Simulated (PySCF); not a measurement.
# InCl (SMILES [Cl][In]): BLYP/def2-TZVPPD (core potential)

Aim: the vertical singlet–triplet gap of InCl at BLYP/def2-TZVPPD (core potential), from 2 runs. 

The calculation is run with PySCF 2.14.0.

3 further runs of the same task are left out: 1 that didn't finish, 2 set aside as unsound or not needed.

**Experimental background.**

These values, all taken from reference works, describe free InCl in the gas phase, not solid indium(I) chloride. In the ¹Σ ground state the bond length is 2.4012 Å [4]. Microwave spectroscopy gives Bₑ = 0.1090580 cm⁻¹ for ¹¹⁵In³⁵Cl in the X ¹Σ⁺ state [3], which corresponds to the same bond length. The harmonic wavenumber ωₑ of that state, from electronic band spectra, is 317.4 cm⁻¹ [3], to be compared with a computed harmonic value. In the excited A ³Π₀⁺ state the bond is shorter and stiffer: band spectra give rₑ = 2.333 Å, Bₑ = 0.1155 cm⁻¹ and ωₑ = 340.3 cm⁻¹ [3].

The dissociation energy D₀ of ¹¹⁵In³⁵Cl is given as 428 kJ/mol [1] and, from thermochemical data with spectroscopic evidence, as 4.44 eV [3], which is the same energy in other units. Another compilation gives 435 kJ/mol for the bond strength [2]. The difference of 7 kJ/mol is smaller than the effect of spin-orbit coupling, which lowers the separated atoms, chiefly indium, more than the molecule. A calculation that omits it overestimates the dissociation energy by roughly 20 kJ/mol (0.2 eV), before any other error.

The first ionisation energy is listed as 9.51 eV, a value that its source marks as less certain [6], while photoelectron spectroscopy gives a vertical value of 9.75 eV [3]. The latter is the one to set beside an energy difference computed at the geometry of the neutral molecule. In the ultraviolet, molecular absorption spectrometry uses a wavelength of 267.2 nm [5].

Microwave spectroscopy gives nuclear quadrupole coupling constants e²Qq of −657 MHz at indium and −13.7 MHz at chlorine [7]. A second compilation lists 657.48 MHz for ¹¹⁵In [8], which matches the microwave result in magnitude but not in sign, and is best read as a magnitude. The chlorine coupling is far weaker than in a free chlorine atom, as expected for a strongly ionic bond.

Sources

[1] a printed reference work, on Group 13 diatomic hydrides and halides
[2] a printed reference work, on melting points, boiling points and bond dissociation energies
[3] a printed reference work, on spectroscopic constants of diatomic indium halides
[4] a printed reference work, on bond properties of heteronuclear diatomic molecules
[5] a printed reference work, on molecular absorption spectrometry of diatomic metal halides
[6] a printed reference work, on gas-phase ionization energies and ion thermochemistry of chlorine compounds
[7] a printed reference work, on nuclear quadrupole coupling in group III compounds
[8] a printed reference work, on nuclear quadrupole resonance data for metal compounds

The runs below aren't set against these values.

### 1 The system as given

InCl: 2 atoms, total charge 0, spin state singlet. SMILES: `[Cl][In]`. The coordinates come from a PBE0-D4/def2-TZVP relaxation.

Bond lengths: Cl1–In2 2.414 Å.

### 2 A single-point energy at BLYP/def2-TZVPPD (core potential)

input.xyz

```xyz
2

Cl     0.000000     0.000000    -0.013930
In     0.000000     0.000000     2.399590
```

input.py

```python
# InCl
from pyscf import gto, dft

mol = gto.M(
    atom='input.xyz',
    basis='def2-tzvppd',
    ecp={'In': 'def2-svp'},
    verbose=3,
    max_memory=1860,
    spin=0,
)

ks = dft.RKS(mol)
ks.xc = 'blyp'
ks.conv_tol = 1e-10
ks.grids.level = 5
ks.kernel()
if not ks.converged:
    ks = ks.newton().run(ks.mo_coeff, ks.mo_occ)

energy = ks.e_tot
print('Final energy', energy)
```

Launch:

```sh
OMP_NUM_THREADS=1 python input.py
```

The program printed:

```text
converged SCF energy = -650.397947738003
Final energy -650.3979477380028
```

Wall time 8.4 s (1 thread of Arm Neoverse V2, shared host); peak memory 0.52 GiB.

### 3 The triplet at the same level

input.py

```python
from pyscf import gto, dft

mol = gto.M(
    atom='''
Cl       0.000000       0.000000      -0.013930
In       0.000000       0.000000       2.399590
''',
    ecp={'In': 'def2-svp'},
    max_memory=1860,
    spin=2,
    verbose=3,
    basis='def2-tzvppd',
)

mf = dft.UKS(mol, xc='blyp')
mf.conv_tol = 1e-10
mf.grids.level = 5
mf.kernel()
if not mf.converged:
    mf = mf.newton().run(mf.mo_coeff, mf.mo_occ)

etot = mf.e_tot
print('E(%s) = %.9f' % ('BLYP', etot))
```

Launch:

```sh
OMP_NUM_THREADS=1 python input.py
```

The program printed:

```text
WARN: HOMO -0.482035227176165 >= LUMO -0.580622878973985

WARN: HOMO -0.141311569789268 >= LUMO -0.298793142417563

WARN: HOMO -0.0775120023788265 >= LUMO -0.180458149121462

WARN: HOMO -0.0923219400554289 >= LUMO -0.229009135443584

WARN: HOMO -0.114635064077737 >= LUMO -0.246513045223247

WARN: HOMO -0.111943534779594 >= LUMO -0.243124525785686

WARN: HOMO -0.109972090734376 >= LUMO -0.241563565662948

WARN: HOMO -0.109991003440871 >= LUMO -0.24127481476695

WARN: HOMO -0.10983536938271 >= LUMO -0.24116122530958

WARN: HOMO -0.109858831448739 >= LUMO -0.241203521662337

WARN: HOMO -0.109861026186662 >= LUMO -0.241208829002901

WARN: HOMO -0.109856918084478 >= LUMO -0.241204766308249

WARN: HOMO -0.109857077539501 >= LUMO -0.241204925859055

WARN: HOMO -0.109856881985416 >= LUMO -0.241204981148387

converged SCF energy = -650.262774896454  <S^2> = 2.002002  2S+1 = 3.0013343
E(BLYP) = -650.262774896
```

Run time: 16 s. Hardware: 1 thread of Arm Neoverse V2, shared host; peak memory 0.54 GiB.

### 4 Summary of results

Level: BLYP/def2-TZVPPD (core potential).

```
                                        quantity          value
                           singlet: total energy  -650.39795 Eh
                          singlet: dipole moment         3.46 D
                            singlet: HOMO energy       -6.26 eV
                            singlet: LUMO energy       -2.45 eV
                          singlet: HOMO–LUMO gap        3.80 eV
                           triplet: total energy  -650.26277 Eh
                          triplet: dipole moment         1.78 D
     triplet: HOMO energy (highest over α and β)       -2.99 eV
                                   triplet: ⟨S²⟩          2.002
vertical energy of the triplet above the singlet       3.678 eV
```

In words: At this shape the triplet lies 3.68 eV (85 kcal/mol) above the singlet.
